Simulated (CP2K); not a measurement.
# GeH3F (fluorogermane): GFN1-xTB, part 2 of 2

CP2K 2026.2.

## (3) The triplet, same level

Input file molecule.xyz:

```xyz
5

F     -1.046500     0.474300     1.162200
Ge     0.068200    -0.041600    -0.072800
H      1.331000    -0.512000     0.658600
H     -0.627800    -1.178000    -0.831200
H      0.325100     1.183600    -0.958100
```

Input file qs.inp:

```
&FORCE_EVAL
  METHOD QS
  &DFT
    CHARGE 0
    MULTIPLICITY 3
    UNRESTRICTED_KOHN_SHAM T
    ! Quickstep
    &QS
      METHOD XTB
      EPS_DEFAULT 1.0E-10
      &XTB
        GFN_TYPE 1
        CHECK_ATOMIC_CHARGES F
      &END XTB
    &END QS
    ! cluster boundary conditions
    &POISSON
      PERIODIC NONE
      POISSON_SOLVER ANALYTIC
    &END POISSON
    &SCF
      SCF_GUESS ATOMIC
      EPS_SCF 1.0E-07
      MAX_SCF 30
      &OT ON
        MINIMIZER DIIS
        PRECONDITIONER FULL_SINGLE_INVERSE
      &END OT
      &OUTER_SCF
        EPS_SCF 1.0E-07
        MAX_SCF 10
      &END OUTER_SCF
    &END SCF
    ! extra output
    &PRINT
      &MOMENTS
        PERIODIC F
        REFERENCE COM
        MAX_MOMENT 1
      &END MOMENTS
      &MO_CUBES
        NLUMO 1
        NHOMO -1
        WRITE_CUBE F
      &END MO_CUBES
      &HIRSHFELD OFF
      &END HIRSHFELD
    &END PRINT
  &END DFT
  ! structure
  &SUBSYS
    &CELL
      ABC [angstrom] 10.4 10.4 10.1
      PERIODIC NONE
    &END CELL
    &TOPOLOGY
      COORD_FILE_NAME molecule.xyz
      COORD_FILE_FORMAT XYZ
      &CENTER_COORDINATES
      &END CENTER_COORDINATES
    &END TOPOLOGY
  &END SUBSYS
&END FORCE_EVAL
&GLOBAL
  PROJECT_NAME qs
  RUN_TYPE ENERGY
  PRINT_LEVEL MEDIUM
&END GLOBAL
```

Command:

```
OMP_NUM_THREADS=1 cp2k.psmp -i qs.inp > qs.out 2>&1
```

What it wrote:

```text
CP2K| version string:                                       CP2K version 2026.2
 CP2K| Input file name                                                    qs.inp

 GLOBAL| Basis set file name                                           BASIS_SET
 GLOBAL| Potential file name                                           POTENTIAL
 GLOBAL| Coordinate file name                                       molecule.xyz
 GLOBAL| Method name                                                        CP2K
 GLOBAL| Project name                                                         qs
 GLOBAL| Run type                                                         ENERGY
 GLOBAL| FFT library                                                       FFTW3
 GLOBAL| Diagonalization library                                       ScaLAPACK
 GLOBAL| Global print level                                               MEDIUM
 GLOBAL| Total number of message passing processes                             1
 GLOBAL| Number of threads for this process                                    1
 GLOBAL| CPU model name                                                  UNKNOWN

 CELL| Volume [angstrom^3]:                                          1092.416000
 CELL| Vector a [angstrom]:      10.400     0.000     0.000   |a| =    10.400000
 CELL| Vector b [angstrom]:       0.000    10.400     0.000   |b| =    10.400000
 CELL| Vector c [angstrom]:       0.000     0.000    10.100   |c| =    10.100000
 CELL| Angle (b,c), alpha [degree]:                                    90.000000
 CELL| Angle (a,c), beta  [degree]:                                    90.000000
 CELL| Angle (a,b), gamma [degree]:                                    90.000000
 CELL| Numerically orthorhombic:                                             YES
 CELL| Periodicity                                                          NONE

 GENERATE|  Preliminary Number of Bonds generated:                             0
 GENERATE|  Achieved consistency in connectivity generation.

 xTB| Parameter file                                             xTB1_parameters
 xTB| Basis expansion STO-NG                                                   6
 xTB| Basis expansion STO-NG for Hydrogen                                      4
 xTB| Repulsive pair potential accuracy                               0.1000E-09
 xTB| Repulsive enhancement factor                                      0.000000
 xTB| Halogen interaction potential                                            T
 xTB| Halogen interaction potential cutoff radius                         20.000
 xTB| Nonbonded interactions                                                   F
 xTB| vdW potential type:                                              DFTD3(BJ)
 xTB| D3 Dispersion: Parameter                                         dftd3.dat
 xTB| Huckel constants ks kp kd                        1.850     2.250     2.000
 xTB| Huckel constants ksp k2sh                                  2.080     2.850
 xTB| Mataga-Nishimoto exponent                                            2.000
 xTB| Repulsion potential exponent                                         1.500
 xTB| Coordination number scaling kcn(s) kcn(p) kc     0.006    -0.003    -0.005
 xTB| Electronegativity scaling                                           -0.007
 xTB| Halogen potential scaling kxr kx2                          1.300     0.440
 xTB| SCC mixer:                                                       AUTO
 xTB| tblite accuracy:                                                 1.000E+00
 xTB| tblite SCC mixer damping:                                            0.400
 xTB| tblite SCC mixer iterations:                                           250
 xTB| tblite SCC mixer memory:                                               250
 xTB| tblite SCC mixer solver:                                         GVD
 xTB| tblite SCC mixer omega0:                                         1.000E-02
 xTB| tblite SCC mixer min weight:                                     1.000E+00
 xTB| tblite SCC mixer max weight:                                     1.000E+05
 xTB| tblite SCC mixer weight factor:                                  1.000E-02

 vdW POTENTIAL|                                                   Pair Potential
 vdW POTENTIAL|          DFT-D3 (Version 3.1)
 vdW POTENTIAL|          Potential Form: S. Grimme et al, JCP 132: 154104 (2010)
 vdW POTENTIAL|          BJ Damping: S. Grimme et al, JCC 32: 1456 (2011)
 vdW POTENTIAL|          Cutoff Radius [Bohr]:                             15.00
 vdW POTENTIAL|          s6 Scaling Factor:                               1.0000
 vdW POTENTIAL|          a1 Damping Factor:                               0.6300
 vdW POTENTIAL|          s8 Scaling Factor:                               2.4000
 vdW POTENTIAL|          a2 Damping Factor:                               5.0000
 vdW POTENTIAL|          Cutoff for CN calculation:                   0.1000E-05

 ATOMIC KIND INFORMATION

  1. Atomic kind: F                                     Number of atoms:       1

     Orbital Basis Set                                           Fluorine_STO-6G

       Number of orbital shell sets:                                           2
       Number of orbital shells:                                               2
       Number of primitive Cartesian functions:                               12
       Number of Cartesian basis functions:                                    4
       Number of spherical basis functions:                                    4
       Norm type:                                                              2

[... 132 lines left out ...]
  Core Hamiltonian energy:                                     -8.17642141144421
[... 1 line left out ...]
  Electronic energy:                                            0.03309538461524
[... 1 line left out ...]
  Dispersion energy:                                           -0.00070370256264
[... 4 lines left out ...]
  outer SCF iter =    1 RMS gradient =   0.30E-01 energy =         -8.1246909113
[... 23 lines left out ...]
  Core Hamiltonian energy:                                     -8.20671514072351
[... 1 line left out ...]
  Electronic energy:                                            0.02794902892695
[... 1 line left out ...]
  Dispersion energy:                                           -0.00070370256264
[... 4 lines left out ...]
  outer SCF iter =    2 RMS gradient =   0.60E-03 energy =         -8.1603064640
[... 23 lines left out ...]
  Core Hamiltonian energy:                                     -8.20684495826431
[... 1 line left out ...]
  Electronic energy:                                            0.02778368567856
[... 1 line left out ...]
  Dispersion energy:                                           -0.00070370256264
[... 4 lines left out ...]
  outer SCF iter =    3 RMS gradient =   0.76E-03 energy =         -8.1606023321
[... 23 lines left out ...]
  Core Hamiltonian energy:                                     -8.20703708357553
[... 1 line left out ...]
  Electronic energy:                                            0.02753674125279
[... 1 line left out ...]
  Dispersion energy:                                           -0.00070370256264
[... 4 lines left out ...]
  outer SCF iter =    4 RMS gradient =   0.90E-03 energy =         -8.1610399508
[... 23 lines left out ...]
  Core Hamiltonian energy:                                     -8.20827399604917
[... 1 line left out ...]
  Electronic energy:                                            0.02512472748987
[... 1 line left out ...]
  Dispersion energy:                                           -0.00070370256264
[... 4 lines left out ...]
  outer SCF iter =    5 RMS gradient =   0.65E-03 energy =         -8.1645446490
[... 23 lines left out ...]
  Core Hamiltonian energy:                                     -8.20783132306262
[... 1 line left out ...]
  Electronic energy:                                            0.02421935751525
[... 1 line left out ...]
  Dispersion energy:                                           -0.00070370256264
[... 4 lines left out ...]
  outer SCF iter =    6 RMS gradient =   0.78E-04 energy =         -8.1649059472
[... 23 lines left out ...]
  Core Hamiltonian energy:                                     -8.20788299254238
[... 1 line left out ...]
  Electronic energy:                                            0.02424348722574
[... 1 line left out ...]
  Dispersion energy:                                           -0.00070370256264
[... 4 lines left out ...]
  outer SCF iter =    7 RMS gradient =   0.15E-04 energy =         -8.1649387610
[... 23 lines left out ...]
  Core Hamiltonian energy:                                     -8.20787724980951
[... 1 line left out ...]
  Electronic energy:                                            0.02423523264001
[... 1 line left out ...]
  Dispersion energy:                                           -0.00070370256264
[... 4 lines left out ...]
  outer SCF iter =    8 RMS gradient =   0.24E-05 energy =         -8.1649399006
[... 23 lines left out ...]
  Core Hamiltonian energy:                                     -8.20787814274314
[... 1 line left out ...]
  Electronic energy:                                            0.02423625699531
[... 1 line left out ...]
  Dispersion energy:                                           -0.00070370256264
[... 4 lines left out ...]
  outer SCF iter =    9 RMS gradient =   0.61E-06 energy =         -8.1649399299
[... 23 lines left out ...]
  Core Hamiltonian energy:                                     -8.20787788019957
[... 1 line left out ...]
  Electronic energy:                                            0.02423594014598
  DFTB3 3rd order energy:                                      -0.00077317166463
  Dispersion energy:                                           -0.00070370256264
  Correction for halogen bonding:                               0.00000000000000

  Total energy:                                                -8.16493993184649

  outer SCF iter =   10 RMS gradient =   0.11E-06 energy =         -8.1649399318

  ----------------------------------- OT ---------------------------------------
  Minimizer      : DIIS                : direct inversion
                                         in the iterative subspace
                                         using   7 DIIS vectors
                                         safer DIIS on
  Preconditioner : FULL_SINGLE_INVERSE : inversion of
                                         H + eS - 2*(Sc)(c^T*H*c+const)(Sc)^T
  Precond_solver : DEFAULT
  stepsize       :    0.08000000                  energy_gap     :    0.08000000
  eps_taylor     :   0.10000E-15                  max_taylor     :             4
  ----------------------------------- OT ---------------------------------------

  Step     Update method      Time    Convergence         Total energy    Change
  ------------------------------------------------------------------------------
     1 OT DIIS     0.80E-01    0.0     0.00000010        -8.1649399318 -2.93E-12
     2 OT DIIS     0.80E-01    0.0     0.00000010        -8.1649399318 -2.08E-13
     3 OT DIIS     0.80E-01    0.0     0.00000010        -8.1649399319 -4.87E-13
     4 OT DIIS     0.80E-01    0.0     0.00000010        -8.1649399319 -2.15E-12

  *** SCF run converged in     4 steps ***

  Core Hamiltonian energy:                                     -8.20787788865280
  Repulsive potential energy:                                   0.02017888243437
  Electronic energy:                                            0.02423595048648
  DFTB3 3rd order energy:                                      -0.00077317355768
  Dispersion energy:                                           -0.00070370256264
  Correction for halogen bonding:                               0.00000000000000

  Total energy:                                                -8.16493993185228

  outer SCF iter =   11 RMS gradient =   0.98E-07 energy =         -8.1649399319
  outer SCF loop converged in  11 iterations or  304 steps

 MULLIKEN POPULATION ANALYSIS

 # Atom  Element  Kind  Atomic population (alpha,beta)   Net charge  Spin moment
      1   F          1           3.739882     3.558049    -0.297931     0.181833
      2   Ge         2           2.491056     1.268280     0.240664     1.222776
      3   H          3           0.638205     0.272910     0.088885     0.365294
      4   H          3           0.565611     0.450022    -0.015633     0.115589
      5   H          3           0.565246     0.450738    -0.015985     0.114508
 # Total charge and spin         8.000000     6.000000     0.000000

 TB_DIPOLE| Dipole type                                             non-periodic
 TB_DIPOLE| Ref. Point [Bohr]       9.28045233       9.93065499       9.66273016
 TB_DIPOLE| Moment [a.u.]           0.85249626      -0.37290551      -0.52331602
 TB_DIPOLE| Moment [Debye]          2.16682916      -0.94783118      -1.33013651
 TB_DIPOLE| Derivative [a.u.]       0.00000000       0.00000000       0.00000000

 -------------------------------------------------------------------------------
 ----                             MULTIGRID INFO                            ----
 -------------------------------------------------------------------------------
 total grid count     :          2162              cutoff [a.u.]            1.00

 PW_GRID| Information for grid number                                          2
 PW_GRID| Cutoff [a.u.]                                                      1.0
 PW_GRID| spherical cutoff:                                                   NO
 PW_GRID|   Bounds   1             -4       4                Points:           9
 PW_GRID|   Bounds   2             -4       4                Points:           9
 PW_GRID|   Bounds   3             -4       4                Points:           9
 PW_GRID| Volume element (a.u.^3)   10.11         Volume (a.u.^3)      7371.9887
 PW_GRID| Grid span                                                    FULLSPACE

 POISSON| Solver                                                        ANALYTIC
 POISSON| Periodicity                                                       NONE

  Eigenvalues of the occupied subspace spin            1
 ---------------------------------------------
      -0.78520980     -0.58496760     -0.50865790     -0.50704770
      -0.50092574     -0.46763888     -0.45707428     -0.15965400
 Fermi Energy [eV] :   -4.344406

  Eigenvalues of the occupied subspace spin            2
 ---------------------------------------------
      -0.78520980     -0.58496760     -0.50865790     -0.50704770
      -0.50092574     -0.45707428
 Fermi Energy [eV] :  -12.437624

 ENERGY| Total FORCE_EVAL ( QS ) energy [hartree]             -8.164939931852276

 MEMORY| Estimated peak process memory [MiB]                                 152

 -------------------------------------------------------------------------------
 ----                             MULTIGRID INFO                            ----
 -------------------------------------------------------------------------------
 total grid count     :          5053              cutoff [a.u.]            1.00

 -------------------------------------------------------------------------------
 -                                                                             -
 -                                T I M I N G                                  -
 -                                                                             -
 -------------------------------------------------------------------------------
 SUBROUTINE                       CALLS  ASD         SELF TIME        TOTAL TIME
                                MAXIMUM       AVERAGE  MAXIMUM  AVERAGE  MAXIMUM
 CP2K                                 1  1.0    0.004    0.004    4.462    4.462
 qs_energies                          1  2.0    0.000    0.000    4.380    4.380
 scf_env_do_scf                       1  3.0    0.001    0.001    4.372    4.372
 scf_env_do_scf_inner_loop          304  4.0    0.021    0.021    4.233    4.233
 qs_scf_new_mos                     304  5.0    0.002    0.002    3.991    3.991
 qs_scf_loop_do_ot                  304  6.0    0.002    0.002    3.989    3.989
 ot_scf_mini                        304  7.0    0.005    0.005    3.805    3.805
 dbcsr_multiply_generic           12847 10.1    0.223    0.223    3.472    3.472
 ot_mini                            304  8.0    0.002    0.002    2.673    2.673
 qs_ot_get_derivative               608  9.0    0.003    0.003    2.226    2.226
 make_m2s                         25694 11.1    0.102    0.102    1.423    1.423
 qs_ot_get_derivative_taylor        490 10.0    0.009    0.009    1.366    1.366
 multiply_cannon                  12847 11.1    0.622    0.622    1.010    1.010
 make_images                      25694 12.1    0.282    0.282    0.777    0.777
 qs_ot_get_p                        630  7.9    0.002    0.002    0.654    0.654
 -------------------------------------------------------------------------------

 -------------------------------------------------------------------------------
```

Run time: 4.8 s. Hardware: 1 thread of Arm Neoverse V1, shared host.

## (4) Summary of results

What follows sums up all 2 parts.

At GFN1-xTB:

| quantity | value |
| --- | --- |
| singlet: total energy | -8.43799 Eh |
| singlet: dipole moment (from atomic charges alone) | 2.38 D |
| singlet: HOMO energy | -13.20 eV |
| singlet: dispersion energy | -1.85 kJ/mol |
| triplet: total energy | -8.16494 Eh |
| triplet: dipole moment (from atomic charges alone) | 2.71 D |
| triplet: HOMO energy (highest over α and β) | -4.34 eV |
| triplet: dispersion energy | -1.85 kJ/mol |
| vertical energy of the triplet above the singlet | 7.430 eV |

The method runs without spin polarisation, so open shells lack the exchange term that lowers high spin: such gaps come out too high and can have the wrong sign. At this shape the triplet lies 7.43 eV (717 kJ/mol) above the singlet. The dipole (singlet) comes from point charges on the atoms alone, without atomic dipoles, so it is partial. The dipole (triplet) comes from point charges on the atoms alone, without atomic dipoles, so it is partial.
